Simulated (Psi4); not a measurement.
# OF2 (oxygen difluoride) at B2PLYP/2ZaPa-NR (density fitting, density fitting for correlation, sweep point 1)

Aim: the vertical singlet–triplet gap of OF2 (oxygen difluoride) at B2PLYP/2ZaPa-NR (density fitting, density fitting for correlation, sweep point 1), from 2 runs. 

The results are computed with Psi4 1.11.

**Experimental background.**

Oxygen difluoride, F₂O: measured properties of the free molecule

Oxygen difluoride is a bent molecule of C₂ᵥ symmetry, in which two equal single bonds join the fluorine atoms to a central oxygen that keeps two lone pairs. All values here are for the gas and come from reference works.

Microwave spectroscopy gives an equilibrium O–F distance of 1.4053 Å and an equilibrium F–O–F angle of 103.07° [6]. Another compilation lists 1.42 Å [5], an older value that is too long by about 0.015 Å. The angle hardly changes between compilations: 103.1° for the effective r₀ structure [4] and 103.2° [5].

Because the two fluorine atoms lie close to the axis of least inertia, the molecule is a near-prolate asymmetric top. Its rotational constants in the ground vibrational level are A₀ = 1.961 cm⁻¹, B₀ = 0.363 cm⁻¹ and C₀ = 0.306 cm⁻¹ [4].

Although the bonds are polar, the total dipole moment is small, listed as 0.297 D [7] and 0.30 D [8]. A further entry of 0.2 D [5] is old and coarse, and is too low.

The bonds are weak, and the molecule lies slightly above its elements in enthalpy. The formation enthalpy of the ideal gas at 0 K is 6.40 ± 0.38 kcal/mol [3]. The standard enthalpy of formation is given as 24.7 kJ/mol [1], or about 5.9 kcal/mol; an older compiled value at 298.15 K is 5.5 kcal/mol [2], which is somewhat low. The step from 6.40 to 5.9 kcal/mol is about what the heat contents of the molecule and its elements require between 0 K and room temperature. Zero-point energy matters here: it raises the 0 K formation enthalpy by roughly 0.7 kcal/mol over the static reaction energy, which is more than the quoted uncertainty.

Sources

[1] a printed reference work, on thermochemical data of elements and inorganic compounds
[2] a printed reference work, on heats and free energies of formation, inorganic compounds
[3] a printed reference work, on enthalpies of formation of small gas molecules
[4] a printed reference work, on rotational constants and geometry of small molecules
[5] a printed reference work, on dipole moments and bond data of small molecules
[6] a printed reference work, on gas-phase molecular structures of inorganic molecules
[7] a printed reference work, on dielectric and surface properties of inorganic substances
[8] a printed reference work, on bond lengths and dipole moments of small molecules

This is context; the session makes no direct comparison.

### 1 Starting point

OF2 has 3 atoms, charge 0, and is taken as a singlet. SMILES: `FOF`. The coordinates come from a GFN2-xTB relaxation.

Bond lengths: F1–O2 1.366 Å, O2–F3 1.366 Å. Angles: F1–O2–F3 106.0°.

### 2 The energy at B2PLYP/2ZaPa-NR (density fitting, density fitting for correlation, sweep point 1)

The input, f2o.dat:

```
memory 1600 mb

molecule molecule1 {
  0 1
  F      0.956190    -0.330530     0.490900
  O      0.000730     0.544900     0.060070
  F     -0.956920    -0.214370    -0.550970
  symmetry c1
}

set globals {
  basis 2ZaPa-NR
  puream true
  scf_type df
  dft_radial_points 99
  dft_spherical_points 590
  num_frozen_docc 3
}

energy("b2plyp")
```

The run is started by

```
$ psi4 -n 1 f2o.dat f2o.out
```

f2o.out:

```text
[...]
  Running in c1 symmetry.
[...]
  Nuclear repulsion =   75.433387251189458
[...]
  Multiplicity = 1
[...]
  Nalpha       = 13
  Nbeta        = 13
[...]
    Number of basis functions: 54
[...]
   @DF-RKS iter   1:  -274.31061589310798   -4.23981e-01   6.53754e-03 DIIS/ADIIS
[...]
   @DF-RKS iter   8:  -274.35331856642938   -7.93347e-09   6.98904e-07 DIIS
[...]
    Orbital Energies [Eh]
    ---------------------
    Doubly Occupied:
       1A    -25.464829     2A    -25.464713     3A    -19.973112
       4A     -1.554212     5A     -1.426893     6A     -1.091682
       7A     -0.723462     8A     -0.689006     9A     -0.686939
      10A     -0.587491    11A     -0.560738    12A     -0.545606
      13A     -0.444457
[...]
  @DF-RKS Final Energy:  -274.35331856642938
   => Energetics <=
    Nuclear Repulsion Energy =             75.4333872511894583
    One-Electron Energy =                -531.0528247990848740
    Two-Electron Energy =                 195.3048973347420088
    DFT Exchange-Correlation Energy =     -14.0387783532759549
    Empirical Dispersion Energy =           0.0000000000000000
    VV10 Nonlocal Energy =                  0.0000000000000000
    Total Energy =                       -274.3533185664293796
[...]
 Multipole Moments:
 ------------------------------------------------------------------------------------
     Multipole            Electronic (a.u.)      Nuclear  (a.u.)        Total (a.u.)
 ------------------------------------------------------------------------------------
 L = 1.  Multiply by 2.5417464519 to convert [e a0] to [Debye]
 Dipole X            :         -0.0177012            0.0249991            0.0072979
 Dipole Y            :         -0.3420344            0.4617161            0.1196817
 Dipole Z            :         -0.0000000            0.0000000           -0.0000000
 Magnitude           :                                                    0.1199040
[...]
```

Wall time 5.1 s (1 thread of Intel Xeon Platinum 8488C (Sapphire Rapids), shared host); peak memory 0.47 GiB.

### 3 The triplet, same level

The input, f2o.dat:

```
memory 1600 MB

molecule geom {
  0 3
  F      0.956190    -0.330530     0.490900
  O      0.000730     0.544900     0.060070
  F     -0.956920    -0.214370    -0.550970
  symmetry c1
}

set basis 2ZaPa-NR
set reference uks
set puream true
set scf_type df
set dft_radial_points 99
set dft_spherical_points 590
set num_frozen_docc 3
set maxiter 100

energy('b2plyp')
print_variables()
```

The run is started by

```
$ psi4 -i f2o.dat -o f2o.out -n 1
```

f2o.out:

```text
[...]
  Running in c1 symmetry.
[...]
  Nuclear repulsion =   75.433387251189458
[...]
  Multiplicity = 3
[...]
  Nalpha       = 14
  Nbeta        = 12
[...]
    Number of basis functions: 54
[...]
   @DF-UKS iter   1:  -274.16659086098963   -2.79956e-01   6.89851e-03 DIIS/ADIIS
[...]
   @DF-UKS iter  16:  -274.22104626369514   -5.70568e-08   7.59909e-07 DIIS
[...]
   @S^2 Observed:                2.026149079E+00
[...]
    Orbital Energies [Eh]
    ---------------------
    Alpha Occupied:
       1A    -25.440164     2A    -25.433636     3A    -20.019900
       4A     -1.585720     5A     -1.436230     6A     -1.158046
       7A     -0.757086     8A     -0.751590     9A     -0.749749
      10A     -0.590861    11A     -0.561418    12A     -0.556672
      13A     -0.512669    14A     -0.310891
    Alpha Virtual:
      15A     -0.008934    16A      0.094067    17A      0.115294
      18A      0.126475    19A      0.129974    20A      0.218237
      21A      0.240647    22A      0.241615    23A      0.246874
      24A      0.251842    25A      0.318491    26A      0.418477
[...]
  @DF-UKS Final Energy:  -274.22104626369514
   => Energetics <=
    Nuclear Repulsion Energy =             75.4333872511894583
    One-Electron Energy =                -531.1222596326872463
    Two-Electron Energy =                 195.5312616336980511
    DFT Exchange-Correlation Energy =     -14.0634355158954065
    Empirical Dispersion Energy =           0.0000000000000000
    VV10 Nonlocal Energy =                  0.0000000000000000
    Total Energy =                       -274.2210462636951434
[...]
 Multipole Moments:
 ------------------------------------------------------------------------------------
     Multipole            Electronic (a.u.)      Nuclear  (a.u.)        Total (a.u.)
 ------------------------------------------------------------------------------------
 L = 1.  Multiply by 2.5417464519 to convert [e a0] to [Debye]
 Dipole X            :          0.0219703            0.0249991            0.0469694
 Dipole Y            :         -0.0351550            0.4617161            0.4265611
 Dipole Z            :         -0.0000000            0.0000000           -0.0000000
 Magnitude           :                                                    0.4291392
[...]
```

Run time: 10 s. Hardware: 1 thread of Intel Xeon Platinum 8488C (Sapphire Rapids), shared host; peak memory 0.47 GiB.

### 4 Results

At B2PLYP/2ZaPa-NR (density fitting, density fitting for correlation, sweep point 1), 3 core orbitals frozen:

```
                                                         quantity          value
                                            singlet: total energy  -274.54634 Eh
                       singlet: HOMO energy (SCF part's orbitals)      -12.09 eV
                       singlet: LUMO energy (SCF part's orbitals)       -0.15 eV
                     singlet: HOMO–LUMO gap (SCF part's orbitals)       11.95 eV
                                            triplet: total energy  -274.41571 Eh
triplet: HOMO energy (SCF part's orbitals) (highest over α and β)       -8.46 eV
 triplet: LUMO energy (SCF part's orbitals) (lowest over α and β)       -3.65 eV
                                                    triplet: ⟨S²⟩          2.026
                 vertical energy of the triplet above the singlet       3.555 eV
```

At this shape the triplet lies 3.55 eV (343 kJ/mol) above the singlet.
